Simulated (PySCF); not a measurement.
# One shape, several levels: BCl3 (SMILES ClB(Cl)Cl)

Wanted: a comparison of 5 runs (HF/STO-3G, HF/3-21G, HF/def2-SVP, PBE0/def2-SVP, PBE0/cc-pVTZ) of BCl3. The job is set up through a Python script.

The calculation is run with PySCF 2.14.0.

**What is known from experiment.**

Boron trichloride is a planar, trigonal molecule (D₃h) in which three equal B–Cl σ bonds are supplemented by π donation from chlorine into the otherwise empty boron p orbital.

The bond length from gas electron diffraction is 1.742 Å [6]. An older compiled value, 1.72 ± 0.01 Å [5], is short against the modern distance of about 1.74 Å, and the diffraction value is to be preferred. Being averaged over vibration, the latter exceeds the equilibrium distance by some thousandths of an ångström, which matters at the precision quoted.

The π system and the chlorine lone pairs appear in compiled ultraviolet photoelectron data for the gas. The first ionisation, from the in-plane lone-pair orbital 1a₂′, has an adiabatic energy of 11.64 ± 0.02 eV and a vertical energy of 11.73 ± 0.01 eV [4]. For the band assigned to 1e″, the out-of-plane lone pairs, the corresponding energies are 12.19 ± 0.04 and 12.39 ± 0.02 eV [4]; this assignment is disputed, and another study gives the band to the in-plane orbital 3e′. The π-bonding orbital 1a₂″ follows at 14.22 ± 0.02 eV adiabatic and 14.42 ± 0.01 eV vertical [4]. The vertical energies are the ones to set beside a calculation that keeps the cation at the neutral geometry; the adiabatic ones call for a relaxed cation.

The strength of the bonds is reflected in the enthalpy of formation of the gas from the elements, compiled as −96.5 kcal/mol at 298 K [1, 2]. The value of −403.76 kJ/mol in another reference work [3] is the same figure in other units, so the three entries are best counted as one.

Sources

[1] a printed reference work, on thermochemical data for barium, beryllium, bismuth, boron compounds
[2] a printed reference work, on standard thermodynamic properties of inorganic and organic compounds
[3] a printed reference work, on standard thermodynamic data of inorganic and organic substances
[4] a printed reference work, on ultraviolet photoelectron ionization energies of small molecules
[5] a printed reference work, on bond lengths and angles of inorganic molecules
[6] a printed reference work, on gas-phase structures of small inorganic molecules

This is context; the session makes no direct comparison.

## Step 1: The molecule

BCl3: 4 atoms, total charge 0, spin state singlet. As SMILES, `ClB(Cl)Cl`. The shape is that of a PBE0-D4/def2-TZVP optimisation.

Bond lengths: Cl1–B2 1.737 Å, B2–Cl3 1.737 Å, B2–Cl4 1.737 Å. Angles: Cl1–B2–Cl3 120.0°, Cl1–B2–Cl4 120.0°, Cl3–B2–Cl4 120.0°.

## Step 2: Energy and forces at HF/STO-3G (run 1)

Input file run.py:

```python
from pyscf import gto, scf

system = gto.M(
    atom='''
Cl      -0.257920       0.516440       1.638340
B        0.000000       0.000000      -0.000010
Cl       0.942010      -1.423060      -0.324000
Cl      -0.684100       0.906610      -1.314320
''',
    max_memory=1860,
    basis='sto-3g',
    spin=0,
    verbose=3,
)

myscf = scf.RHF(system)
myscf.conv_tol = 1e-10
myscf.kernel()
if not myscf.converged:
    myscf = myscf.newton().run(myscf.mo_coeff, myscf.mo_occ)

energy = myscf.e_tot
print('E = %.10f Eh' % energy)
grad = myscf.nuc_grad_method().kernel()
dip = myscf.dip_moment()
pop, q = myscf.mulliken_pop()
```

On the command line:

```sh
OMP_NUM_THREADS=1 python run.py
```

Log:

```text
converged SCF energy = -1388.22780125728
E = -1388.2278012573 Eh
--------------- RHF gradients ---------------
         x                y                z
0 Cl     0.0033887116    -0.0067865414    -0.0215335642
1 B    -0.0000068502     0.0000106384    -0.0000109842
2 Cl    -0.0123766889     0.0186965507     0.0042583320
3 Cl     0.0089948274    -0.0119206477     0.0172862164
----------------------------------------------
Dipole moment(X, Y, Z, Debye): -0.00002,  0.00006, -0.00013
 ** Mulliken pop  **
pop of  0 Cl 1s           1.99996
pop of  0 Cl 2s           1.99869
pop of  0 Cl 3s           1.96034
pop of  0 Cl 2px          1.99829
pop of  0 Cl 2py          1.99806
pop of  0 Cl 2pz          1.99051
pop of  0 Cl 3px          1.88721
pop of  0 Cl 3py          1.88114
pop of  0 Cl 3pz          1.43732
pop of  1 B 1s            1.98964
pop of  1 B 2s            0.85853
pop of  1 B 2px           0.47183
pop of  1 B 2py           0.57143
pop of  1 B 2pz           0.65402
pop of  2 Cl 1s           1.99996
pop of  2 Cl 2s           1.99869
pop of  2 Cl 3s           1.96034
pop of  2 Cl 2px          1.99560
pop of  2 Cl 2py          1.99231
pop of  2 Cl 2pz          1.99895
pop of  2 Cl 3px          1.72723
pop of  2 Cl 3py          1.53845
pop of  2 Cl 3pz          1.93998
pop of  3 Cl 1s           1.99996
pop of  3 Cl 2s           1.99869
pop of  3 Cl 3s           1.96034
pop of  3 Cl 2px          1.99698
pop of  3 Cl 2py          1.99625
pop of  3 Cl 2pz          1.99364
pop of  3 Cl 3px          1.80896
pop of  3 Cl 3py          1.77292
pop of  3 Cl 3pz          1.62378
 ** Mulliken atomic charges  **
charge of    0Cl =     -0.15152
charge of    1B =      0.45456
charge of    2Cl =     -0.15152
charge of    3Cl =     -0.15151
```

It took 4.5 s on 1 thread of Intel Xeon at 2.50GHz (Skylake/Cascade Lake), shared host; peak memory 0.12 GiB.

## Step 3: Energy and forces at HF/3-21G (run 2)

Input file calc.py:

```python
import pyscf.grad
from pyscf import gto

system = gto.M(
    atom=[
    ('Cl', (-0.257920, 0.516440, 1.638340)),
    ('B', (-0.000000, 0.000000, -0.000010)),
    ('Cl', (0.942010, -1.423060, -0.324000)),
    ('Cl', (-0.684100, 0.906610, -1.314320)),
],
    verbose=3,
    basis='3-21g',
    max_memory=1860,
    spin=0,
)

calc0 = system.RHF()
calc0.conv_tol = 1e-10
calc0.kernel()
if not calc0.converged:
    calc0 = calc0.newton().run(calc0.mo_coeff, calc0.mo_occ)

etot = calc0.e_tot
print('E(%s) = %.9f' % ('HF', etot))
grad = calc0.Gradients().kernel()
calc0.analyze()
```

On the command line:

```sh
OMP_NUM_THREADS=1 python calc.py
```

Log:

```text
converged SCF energy = -1396.53128340746
[... 16 lines left out ...]
MO #8   energy= -8.00634912734326  occ= 2
[... 7 lines left out ...]
MO #16  energy= -7.77134066734336  occ= 2
[... 7 lines left out ...]
MO #24  energy= -0.504485641356398 occ= 2
[... 7 lines left out ...]
MO #32  energy= 0.276890136349149  occ= 0
[... 7 lines left out ...]
MO #40  energy= 0.795647565970477  occ= 0
[... 7 lines left out ...]
MO #48  energy= 1.06231053224536   occ= 0
[... 5 lines left out ...]
Dipole moment(X, Y, Z, Debye): -0.00004,  0.00007, -0.00013
```

Wall time 4.5 s (1 thread of Intel Xeon at 2.50GHz (Skylake/Cascade Lake), shared host); peak memory 0.12 GiB.

Runs 3 to 4 aren't shown in full; the table further down has their settings and results.

## Step 4: Energy and gradient at PBE0/cc-pVTZ (run 5)

Input file calc.py:

```python
from pyscf import gto, dft

system = gto.M(
    atom='Cl -0.257920 0.516440 1.638340; B -0.000000 0.000000 -0.000010; Cl 0.942010 -1.423060 -0.324000; Cl -0.684100 0.906610 -1.314320',
    max_memory=1860,
    spin=0,
    verbose=3,
    basis='cc-pvtz',
)

mf = dft.RKS(system)
mf.xc = 'pbe0'
mf.grids.level = 5
mf.conv_tol = 1e-10
mf.kernel()
if not mf.converged:
    mf = mf.newton().run(mf.mo_coeff, mf.mo_occ)

energy = mf.e_tot
print(f'total energy: {energy:.8f} hartree')
grad = mf.nuc_grad_method().kernel()
mf.analyze()
```

On the command line:

```sh
OMP_NUM_THREADS=1 python calc.py
```

Log:

```text
converged SCF energy = -1405.15563854241
[... 25 lines left out ...]
MO #17  energy= -0.922660990511703 occ= 2
[... 22 lines left out ...]
MO #40  energy= 0.285154607737415  occ= 0
[... 22 lines left out ...]
MO #63  energy= 0.85616058001628   occ= 0
[... 22 lines left out ...]
MO #86  energy= 1.92620296832845   occ= 0
[... 22 lines left out ...]
MO #109 energy= 2.27826935310578   occ= 0
[... 22 lines left out ...]
MO #132 energy= 6.97627818903088   occ= 0
[... 5 lines left out ...]
Dipole moment(X, Y, Z, Debye): -0.00005,  0.00008, -0.00011
```

Wall time 2.3 min (1 thread of Intel Xeon at 2.50GHz (Skylake/Cascade Lake), shared host); peak memory 1.4 GiB.

## Step 5: All runs side by side

```
run          level  integration grid   energy (Eh)  dipole moment (D)  HOMO energy (eV)  LUMO energy (eV)  wall time
  1      HF/STO-3G                 –  -1388.227801               0.00            -11.66              4.33      4.5 s
  2       HF/3-21G                 –  -1396.531283               0.00            -12.92              1.56      4.5 s
  3    HF/def2-SVP                 –  -1402.858265               0.00            -12.33              2.51      9.7 s
  4  PBE0/def2-SVP                 5  -1404.640186               0.00             -8.94             -1.35       47 s
  5   PBE0/cc-pVTZ                 5  -1405.155639               0.00             -9.10             -1.65    2.3 min
```

## Step 6: Summary of results

| quantity | value |
| --- | --- |
| run 5: total energy | -1405.15564 Eh |
| run 5: dipole moment | 0.00 D |
| run 5: HOMO energy | -9.10 eV |
| run 5: LUMO energy | -1.65 eV |
| run 5: HOMO–LUMO gap | 7.45 eV |
| run 5: largest force on an atom | 0.073 eV/Å |

What this shows: The HOMO–LUMO gap runs from 7.45 eV (PBE0/cc-pVTZ) to 15.99 eV (HF/STO-3G). The two ends differ in method and basis. In run 1 the basis is minimal, so the values are rough. All runs together took 3.4 min, the longest 2.3 min.
